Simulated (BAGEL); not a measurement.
# Cl2 (chlorine) at CASPT2(14,8)/aug-cc-pVTZ (density fitting with cc-pvqz-jkfit)

What is the energy change on altering one bond length of Cl2 (chlorine) at CASPT2(14,8)/aug-cc-pVTZ (density fitting with cc-pvqz-jkfit)? 

The calculation is run with BAGEL 1.2.2.

8 further runs of the same task are left out: 8 set aside as unsound or not needed.

**What is known from experiment.**

Molecular chlorine, $\mathrm{Cl_2}$: measured properties

Chlorine is a diatomic gas under ordinary conditions. The values below are compiled ones from reference works and describe the gaseous molecule.

Spectroscopy gives an equilibrium bond length of $0.1989\ \mathrm{nm}$ [7]. Another compilation has $1.99\ \text{Å}$ [2], and an old value from band spectra is $1.98\ \text{Å}$ [8]. The harmonic constant of the stretching vibration is listed as $559.7\ \mathrm{cm^{-1}}$ [2]. An older spectroscopic value of $564.9\ \mathrm{cm^{-1}}$ [7] is doubtful, since it lies above the usual harmonic constant of about $560\ \mathrm{cm^{-1}}$, and the observed fundamental is lower still.

The spectroscopic dissociation energy $D_0$ is $2.481\ \mathrm{eV}$ [7]. The bond dissociation energy at $298\ \mathrm{K}$, from thermochemical data, is $58.2\ \mathrm{kcal/mol}$ [5], or about $2.5\ \mathrm{eV}$; the same figure is also tabulated simply as the bond energy [6]. The value at $298\ \mathrm{K}$ is expected to exceed $D_0$ by about $0.04\ \mathrm{eV}$, because it includes the thermal enthalpy of the atoms and the molecule. A static calculation without spin-orbit coupling should give a well deeper than $D_0$ by roughly $0.1\ \mathrm{eV}$, about one third of it from zero-point energy and the rest from the spin-orbit lowering of the two free atoms.

The first ionization energy is given as $11.48 \pm 0.01\ \mathrm{eV}$ [1] and as $11.50\ \mathrm{eV}$ [2]. For the electron affinity there are two older values, $2.44\ \mathrm{eV}$ [13] and $2.5\ \mathrm{eV}$ [12]. Both are close to the accepted adiabatic affinity of about $2.4\ \mathrm{eV}$; the vertical affinity is much smaller, as the bond lengthens considerably in the anion.

The mean polarizability volume is $4.50\ \text{Å}^3$ from molar refraction [11]. Other compiled values are $4.6 \times 10^{-30}\ \mathrm{m^3}$ [10] and an older $46.1 \times 10^{-25}\ \mathrm{cm^3}$ [9], which agree with each other at about $4.6\ \text{Å}^3$.

The molar heat capacity of the gas at constant pressure is $34.13\ \mathrm{J\,K^{-1}\,mol^{-1}}$ at $288.15\ \mathrm{K}$ and $1\ \mathrm{atm}$ [4]. At constant volume it is $6.01\ \mathrm{cal\,K^{-1}\,mol^{-1}}$ at room temperature [3], slightly below the usual value of roughly $6.1$ in the same unit.

Sources

[1] a printed reference work, on ionization potentials of molecular species
[2] a printed reference work, on atomic polarizabilities and spectroscopic constants of diatomic molecules
[3] a printed reference work, on kinetic theory and specific heats of gases
[4] a printed reference work, on heat capacities of gases and energy equipartition
[5] a printed reference work, on bond dissociation energies of gaseous molecules
[6] a printed reference work, on lone pairs, electronegativity and diatomic bond energies
[7] a printed reference work, on molecular spectroscopy data for small molecules
[8] a printed reference work, on interatomic potentials and constants of diatomic molecules
[9] a printed reference work, on high-pressure gas chromatography with supercritical mobile phases
[10] a printed reference work, on induced dipole interactions and molecular polarizabilities
[11] a printed reference work, on dipole moments and polarizabilities of small molecules
[12] a printed reference work, on ionization and excitation processes in gas plasmas
[13] a printed reference work, on molecular dipole moments, polarizabilities and electron affinities

This is context; the session makes no direct comparison.

## 1. The structure to begin with

Cl2 has 2 atoms, charge 0, and is taken as a singlet. SMILES: `ClCl`. Geometry: relaxed at PBE0-D4/def2-TZVP.

Bond lengths: Cl1–Cl2 1.982 Å.

## 2. A single-point energy at CASPT2(14,8)/aug-cc-pVTZ (density fitting with cc-pvqz-jkfit)

Input file input.json:

```json
{ "bagel" : [

{
  "title" : "molecule",
  "basis" : "aug-cc-pvtz.json",
  "df_basis" : "cc-pvqz-jkfit",
  "angstrom" : "true",
  "geometry" : [
    { "atom" : "Cl", "xyz" : [    0.845690,   -0.281600,    0.433600 ] },
    { "atom" : "Cl", "xyz" : [   -0.845690,    0.281600,   -0.433600 ] }
  ]
},
{
  "title" : "hf"
},
{
  "title" : "casscf",
  "nstate" : 1,
  "nact" : 8,
  "nclosed" : 10,
  "maxiter" : 200,
  "natocc" : "true"
},
{
  "title" : "print",
  "file" : "orbitals.molden",
  "orbitals" : "true"
},
{
  "title" : "smith",
  "method" : "caspt2",
  "ms" : "true",
  "xms" : "true",
  "sssr" : "true",
  "shift" : 0.0,
  "ncore" : 10
}

]}
```

The basis set aug-cc-pVTZ is read from a file made from the Basis Set Exchange's data (not shown).

On the command line:

```
$ BAGEL_NUM_THREADS=1 BAGEL input.json > input.out
```

Output:

```text
* using 1 threads per process

  ===============================================================
  ===============================================================

  *** Geometry ***

  { "atom" : "Cl", "xyz" : [      1.598122,     -0.532147,      0.819385 ] },
  { "atom" : "Cl", "xyz" : [     -1.598122,      0.532147,     -0.819385 ] },

  Number of auxiliary basis functions:      296

  Since a DF basis is specified, we compute 2- and 3-index integrals:
    o Being stored without compression. Storage requirement is 0.024 GB

  Number of basis functions:      100
  Number of electrons      :       34

    * METHOD: MOLECULE                             0.09

  *** RHF ***

  === Nuclear Repulsion ===
    77.1441325765

      * DIIS with orbital gradients will be used.

  === RHF iteration (aug-cc-pvtz.json) ===
      0       -918.98501899          0.00548648           0.04
      1       -918.99854360          0.00167604           0.04
      2       -918.99983387          0.00064837           0.04
      3       -919.00004014          0.00009669           0.04
      4       -919.00004480          0.00001852           0.04
      5       -919.00004505          0.00000356           0.04
      6       -919.00004506          0.00000041           0.03
      7       -919.00004506          0.00000009           0.04
      8       -919.00004506          0.00000001           0.04
      9       -919.00004506          0.00000000           0.04
    * SCF iteration converged.

    * Permanent dipole moment:
           (   -0.000000,     0.000000,    -0.000000) a.u.

    * METHOD: HF                                   0.47

  ---------------------------
      CASSCF calculation
  ---------------------------

    * nstate   :      1
    * nclosed  :     10
    * nact     :      8
    * nvirt    :     82
  === CASSCF iteration (aug-cc-pvtz.json) ===

    * Using the second-order algorithm

      0  0      -919.00559792     7.44e-04      0.03

      1  0      -919.02113561     8.32e-04      0.26

      2  0      -919.02334805     1.57e-04      0.23

      3  0      -919.02336794     2.97e-05      0.26

      4  0      -919.02336941     1.09e-05      0.25

      5  0      -919.02336962     4.18e-06      0.24

      6  0      -919.02336965     1.61e-06      0.22

      7  0      -919.02336965     6.15e-07      0.22

      8  0      -919.02336966     2.35e-07      0.24

      9  0      -919.02336966     9.00e-08      0.24

     10  0      -919.02336966     3.44e-08      0.22

     11  0      -919.02336966     1.32e-08      0.19

     12  0      -919.02336966     5.04e-09      0.18

    * Second-order optimization converged. *

     guess   0:   closed 1111111.             open ........

  === FCI iteration ===

      0  0      -918.99959045     2.06e-02      0.00
      1  0      -919.02258980     3.49e-03      0.00
      2  0      -919.02334033     6.63e-04      0.00
      3  0      -919.02336951     5.71e-05      0.00
      4  0      -919.02336966     2.56e-06      0.00
      5  0      -919.02336966     4.09e-07      0.00
      6  0      -919.02336966     6.75e-08      0.00
      7  0 *    -919.02336966     1.77e-14      0.00

     * ci vector, state   0, <S^2> = 0.0000
       2222222.     0.9882911986
       222222.2    -0.1441999421

    * METHOD: CASSCF                               2.86

    * METHOD: PRINT                                0.02

  === SMITH program ===

    * freezing 10 orbitals

    * Approximate memory requirement for SMITH calulation per MPI process:
      o Storage requirement for T-amplitude, lambda, and residual is 0.01 GB
      o Storage requirement for MO integrals is 0.00 GB
    * Calculating and saving rdm4f

    * Zeroth order energy : state  0       -9.6880533711

    * CASPT2 iteration is performed using redundant basis

      ---- iteration ----

        0    -0.36768791     0.00433012      0.16
        1    -0.36829929     0.00028092      0.15
        2    -0.36830535     0.00002046      0.17
        3    -0.36830536     0.00000137      0.18
        4    -0.36830536     0.00000011      0.19

      -------------------

    * CASPT2 energy : state  0     -919.3916750176
        reference weight              0.8839005852

    * METHOD: SMITH                                1.59

  ===============================================================
```

Wall time 5.4 s (1 thread of Arm Neoverse V2, shared host).

## 3. The distorted shape at the same level

Input file calc.json:

```json
{ "bagel": [

{
  "title": "molecule",
  "basis": "aug-cc-pvtz.json",
  "df_basis": "cc-pvqz-jkfit",
  "angstrom": true,
  "geometry": [
    { "atom": "Cl", "xyz": [       1.099410,      -0.366084,       0.563687 ] },
    { "atom": "Cl", "xyz": [      -0.845690,       0.281600,      -0.433600 ] }
  ]
},

{ "title": "hf" },

{ "title": "casscf", "nstate": 1, "nact": 8, "nclosed": 10, "maxiter": 200, "natocc": true },

{ "title": "print", "file": "orbitals.molden", "orbitals": true },

{ "title": "smith", "method": "caspt2", "ms": true, "xms": true, "sssr": true, "shift": 0.0, "ncore": 10 }

]}
```

The basis set aug-cc-pVTZ is read from a file made from the Basis Set Exchange's data (not shown).

On the command line:

```
$ BAGEL_NUM_THREADS=1 BAGEL calc.json > calc.out
```

Output:

```text
* using 1 threads per process

  ===============================================================
  ===============================================================

  *** Geometry ***

  { "atom" : "Cl", "xyz" : [      2.077584,     -0.691798,      1.065214 ] },
  { "atom" : "Cl", "xyz" : [     -1.598122,      0.532147,     -0.819385 ] },

  Number of auxiliary basis functions:      296

  Since a DF basis is specified, we compute 2- and 3-index integrals:
    o Being stored without compression. Storage requirement is 0.024 GB

  Number of basis functions:      100
  Number of electrons      :       34

    * METHOD: MOLECULE                             0.09

  *** RHF ***

  === Nuclear Repulsion ===
    67.0814045160

      * DIIS with orbital gradients will be used.

  === RHF iteration (aug-cc-pvtz.json) ===
      0       -918.96121334          0.00476032           0.04
      1       -918.97315852          0.00137002           0.04
      2       -918.97422780          0.00055021           0.04
      3       -918.97437074          0.00008107           0.03
      4       -918.97437446          0.00001618           0.03
      5       -918.97437465          0.00000321           0.03
      6       -918.97437466          0.00000042           0.03
      7       -918.97437466          0.00000009           0.03
      8       -918.97437466          0.00000002           0.03
      9       -918.97437466          0.00000000           0.03
    * SCF iteration converged.

    * Permanent dipole moment:
           (   -0.000000,     0.000000,    -0.000000) a.u.

    * METHOD: HF                                   0.43

  ---------------------------
      CASSCF calculation
  ---------------------------

    * nstate   :      1
    * nclosed  :     10
    * nact     :      8
    * nvirt    :     82
  === CASSCF iteration (aug-cc-pvtz.json) ===

    * Using the second-order algorithm

      0  0      -919.00065534     2.37e-03      0.03

      1  0      -919.01357615     3.73e-04      0.21

      2  0      -919.01363993     2.81e-05      0.22

      3  0      -919.01364031     2.81e-06      0.22

      4  0      -919.01364032     7.51e-07      0.20

      5  0      -919.01364032     2.21e-07      0.22

      6  0      -919.01364032     6.21e-08      0.24

      7  0      -919.01364032     1.71e-08      0.23

      8  0      -919.01364032     4.66e-09      0.21

    * Second-order optimization converged. *

     guess   0:   closed 1111111.             open ........

  === FCI iteration ===

      0  0      -918.97292750     2.20e-02      0.00
      1  0      -919.01170382     4.86e-03      0.00
      2  0      -919.01355903     9.94e-04      0.00
      3  0      -919.01363967     1.11e-04      0.00
      4  0      -919.01364030     1.84e-05      0.00
      5  0      -919.01364032     1.38e-06      0.00
      6  0      -919.01364032     2.96e-07      0.00
      7  0 *    -919.01364032     2.55e-12      0.00

     * ci vector, state   0, <S^2> = -0.0000
       2222222.    -0.9694191784
       222222.2     0.2397189709

    * METHOD: CASSCF                               1.85

    * METHOD: PRINT                                0.02

  === SMITH program ===

    * freezing 10 orbitals

    * Approximate memory requirement for SMITH calulation per MPI process:
      o Storage requirement for T-amplitude, lambda, and residual is 0.01 GB
      o Storage requirement for MO integrals is 0.00 GB
    * Calculating and saving rdm4f

    * Zeroth order energy : state  0       -9.4210683700

    * CASPT2 iteration is performed using redundant basis

      ---- iteration ----

        0    -0.36323429     0.00294445      0.16
        1    -0.36354696     0.00013853      0.16
        2    -0.36354869     0.00000927      0.17
        3    -0.36354869     0.00000045      0.16

      -------------------

    * CASPT2 energy : state  0     -919.3771890101
        reference weight              0.8820227731

    * METHOD: SMITH                                1.35

  ===============================================================
```

It took 4.2 s on 1 thread of Arm Neoverse V2, shared host.

## 4. What came out

Level: CASPT2(14,8)/aug-cc-pVTZ (density fitting with cc-pvqz-jkfit), 10 core orbitals frozen.

| quantity | value |
| --- | --- |
| first shape: total energy | -919.39168 Eh |
| distorted shape: total energy | -919.37719 Eh |
| energy change with the Cl1–Cl2 bond stretched from 1.982 to 2.280 Å | 0.394 eV |

With the Cl1–Cl2 bond stretched from 1.982 to 2.280 Å the energy rises by 0.39 eV (38.0 kJ/mol). The first shape isn't relaxed at this level, so the change isn't measured from a minimum.
